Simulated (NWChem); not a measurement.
# ICl (iodine monochloride): M06-2X/def2-TZVP (core potential)

What is the vertical ionisation energy of ICl (iodine monochloride) at M06-2X/def2-TZVP (core potential)? 

The results are computed with NWChem 7.3.0.

4 further runs of the same task are left out: 2 that didn't finish, 2 set aside as unsound or not needed. Runs told in other sessions of the task aren't counted.

**What is known from experiment.**

All values here are compiled ones from reference works and refer to the gas.

Thermochemistry gives a small positive enthalpy of formation from the elements. At 298 K it is 17.5 ± 0.1 kJ/mol [2], and another compilation has a standard value of 4.25 kcal/mol [1], about 18 kJ/mol. At 0 K the values are 19.1 ± 0.1 kJ/mol [2] and 4.574 ± 0.025 kcal/mol [3], which agree within their uncertainties. The reference state of iodine is the crystal, so a calculated formation enthalpy also needs the energy of solid iodine; the dissociation energy avoids this.

For dissociation into atoms, compiled thermochemical data give 49.6 kcal/mol at 298 K [4]. This is slightly low for that temperature, where the usual value is a little over 50 kcal/mol. Other compilations give an experimental bond energy of 50.5 kcal/mol [5] and a dissociation energy of 2.16 eV [6], about 50 kcal/mol. A static calculation without spin-orbit coupling overestimates the dissociation energy by roughly 0.35 eV, mostly because it misses the fine-structure lowering of the free iodine atom, and by a further 0.02 eV or so if zero-point energy is omitted.

Ionisation of the molecule requires 10.088 ± 0.01 eV [2].

For the bond length, a compilation based mainly on molecular spectroscopy gives 2.32 Å [7], and another gives 2.3207 Å [8].

Hyperfine structure in the microwave rotational spectrum gives a ³⁵Cl quadrupole coupling constant, eQq/h, of −82.5 MHz [10]; the same magnitude appears in a second compilation [9]. This is an older result, and later work gives about −86 MHz. For ¹²⁷I the compiled magnitude is 2944 MHz [9], also an old value, with later measurements slightly smaller.

Sources

[1] a printed reference work, on standard formation enthalpies of inorganic substances
[2] a printed reference work, on gas-phase ionization energies and ion thermochemistry of chlorine compounds
[3] a printed reference work, on enthalpies of formation of small gas molecules
[4] a printed reference work, on bond dissociation energies of gaseous molecules
[5] a printed reference work, on polar covalence and bond energies of gaseous halides
[6] a printed reference work, on electron affinities and diatomic molecule dissociation energies
[7] a printed reference work, on bond energies and bond lengths of simple molecules
[8] a printed reference work, on bond force constants and lengths of diatomic molecules
[9] a printed reference work, on nuclear quadrupole coupling in diatomic halides
[10] a printed reference work, on nuclear quadrupole coupling constants and chemical bonding

The runs below aren't set against these values.

## 1. The structure to begin with

The species is ICl (2 atoms), meant as a singlet with charge 0. As SMILES, `ClI`. Geometry: relaxed at PBE0-D4/def2-TZVP.

Bond lengths: Cl1–I2 2.312 Å.

## 2. Energy and forces at M06-2X/def2-TZVP (core potential)

Input file sp.nw:

```
start sp
title "ClI gradient"
memory total 2200 mb
geometry units angstroms noautosym nocenter noautoz
Cl       0.000000       0.000000      -0.002580
I        0.000000       0.000000       2.309100
end
basis spherical bse
* library def2-TZVP
end
ecp bse
I library def2-TZVP
end
dft
xc m06-2x
grid xfine
convergence energy 1e-08
iterations 100
mulliken
noprint "final vectors analysis"
end
task dft gradient
```

Launch:

```
$ nwchem sp.nw > sp.out
```

The log of the run:

```text
[...]
          Wavefunction type:  closed shell.
          No. of atoms     :     2
          No. of electrons :    42
[...]
          Charge           :     0
          Spin multiplicity:     1
[...]
          AO basis - number of functions:    87
[...]
              XC Information
              --------------
                       M06-2X Method XC Functional
                     Hartree-Fock (Exact) Exchange  0.540
                        M06-2X Exchange Functional  1.000
                      M06-2X Correlation Potential  1.000
[...]
 d= 0,ls=0.0,diis     1   -757.8013618207 -8.55D+02  6.12D-03  5.46D-01     5.5
[...]
 d= 0,ls=0.0,diis    10   -757.8219780631 -1.25D-09  3.32D-07  1.35D-09    48.4
         Total DFT energy =     -757.821978063085
      One electron energy =    -1346.911866038559
           Coulomb energy =      542.196349671585
    Exchange-Corr. energy =      -50.395156854988
 Nuclear repulsion energy =       97.288695158877
[...]
      Total Density - Mulliken Population Analysis
     ---------------------------------------------
    Atom       Charge   Shell Charges
 -----------   ------   -------------------------------------------------------
    1 Cl  17    17.17   2.01  0.43  1.53  1.14  0.85  4.20  1.66  1.12  2.75  1.43  0.01  0.04  0.00
    2 I   25    24.83   0.19 -0.78  1.59  1.01  1.18  0.77 -0.49  6.42  1.35  2.71  0.77  9.20  0.80  0.08  0.00  0.02
[...]
  wavefunction    = closed shell
                         DFT ENERGY GRADIENTS
    atom               coordinates                        gradient
                 x          y          z           x          y          z
   1 Cl      0.000000   0.000000  -0.004875    0.000000  -0.000000   0.001654
   2 I       0.000000   0.000000   4.363566   -0.000000   0.000000  -0.001654
[...]
```

Wall time 63 s (1 thread of Intel Xeon Platinum 8259CL at 2.50GHz (Skylake/Cascade Lake), shared host); peak memory 0.14 GiB.

## 3. The doublet cation: the energy at UM06-2X/def2-TZVP (core potential)

Input file input.nw:

```
echo
start input
memory 2200 mb
charge 1

geometry units angstrom noautosym nocenter noautoz
Cl     0.000000     0.000000    -0.002580
I      0.000000     0.000000     2.309100
end

basis spherical bse
* library def2-TZVP
end

ecp bse
I library def2-TZVP
end

dft
xc m06-2x
mult 2
grid xfine
convergence energy 1e-08
iterations 100
mulliken
print medium
end

task dft
```

Launch:

```
$ nwchem input.nw > input.out
```

The log of the run:

```text
[...]
          Wavefunction type:  spin polarized.
          No. of atoms     :     2
          No. of electrons :    41
[...]
          Charge           :     1
          Spin multiplicity:     2
[...]
          AO basis - number of functions:    87
[...]
              XC Information
              --------------
                       M06-2X Method XC Functional
                     Hartree-Fock (Exact) Exchange  0.540
                        M06-2X Exchange Functional  1.000
                      M06-2X Correlation Potential  1.000
[...]
 d= 0,ls=0.0,diis     1   -757.3640511272 -8.55D+02  6.27D-03  6.15D-01     7.1
[...]
 d= 0,ls=0.0,diis    13   -757.4460832857 -9.19D-09  4.04D-07  1.56D-09    69.2
[...]
         Total DFT energy =     -757.446083285695
      One electron energy =    -1335.014890312808
           Coulomb energy =      530.365416212624
    Exchange-Corr. energy =      -50.085304344388
 Nuclear repulsion energy =       97.288695158877
[...]
      Total Density - Mulliken Population Analysis
     ---------------------------------------------
    Atom       Charge   Shell Charges
 -----------   ------   -------------------------------------------------------
    1 Cl  17    16.87   2.01  0.43  1.53  1.18  0.82  4.20  1.66  1.08  2.73  1.18  0.01  0.04  0.00
    2 I   25    24.13   0.19 -0.78  1.60  1.01  1.28  0.66 -0.49  6.42  1.29  2.44  0.37  9.22  0.79  0.10  0.00  0.02
[...]
      <S2> =      0.7585 (Exact =     0.7500)
[...]
```

It took 70 s on 1 thread of Intel Xeon Platinum 8259CL at 2.50GHz (Skylake/Cascade Lake), shared host; peak memory 0.12 GiB.

## 4. Summary of results

Level: M06-2X/def2-TZVP (core potential).

| quantity | value |
| --- | --- |
| singlet ICl: total energy | -757.82198 Eh |
| singlet ICl: dipole moment | 1.25 D |
| singlet ICl: largest force on an atom | 0.085 eV/Å |
| doublet cation: total energy | -757.44608 Eh |
| doublet cation: HOMO energy (highest over α and β) | -15.93 eV |
| doublet cation: LUMO energy (lowest over α and β) | -11.21 eV |
| doublet cation: ⟨S²⟩ | 0.758 |
| vertical ionisation energy (to the doublet cation) | 10.229 eV |

**Reading.** The vertical ionisation energy comes to 10.23 eV (236 kcal/mol).
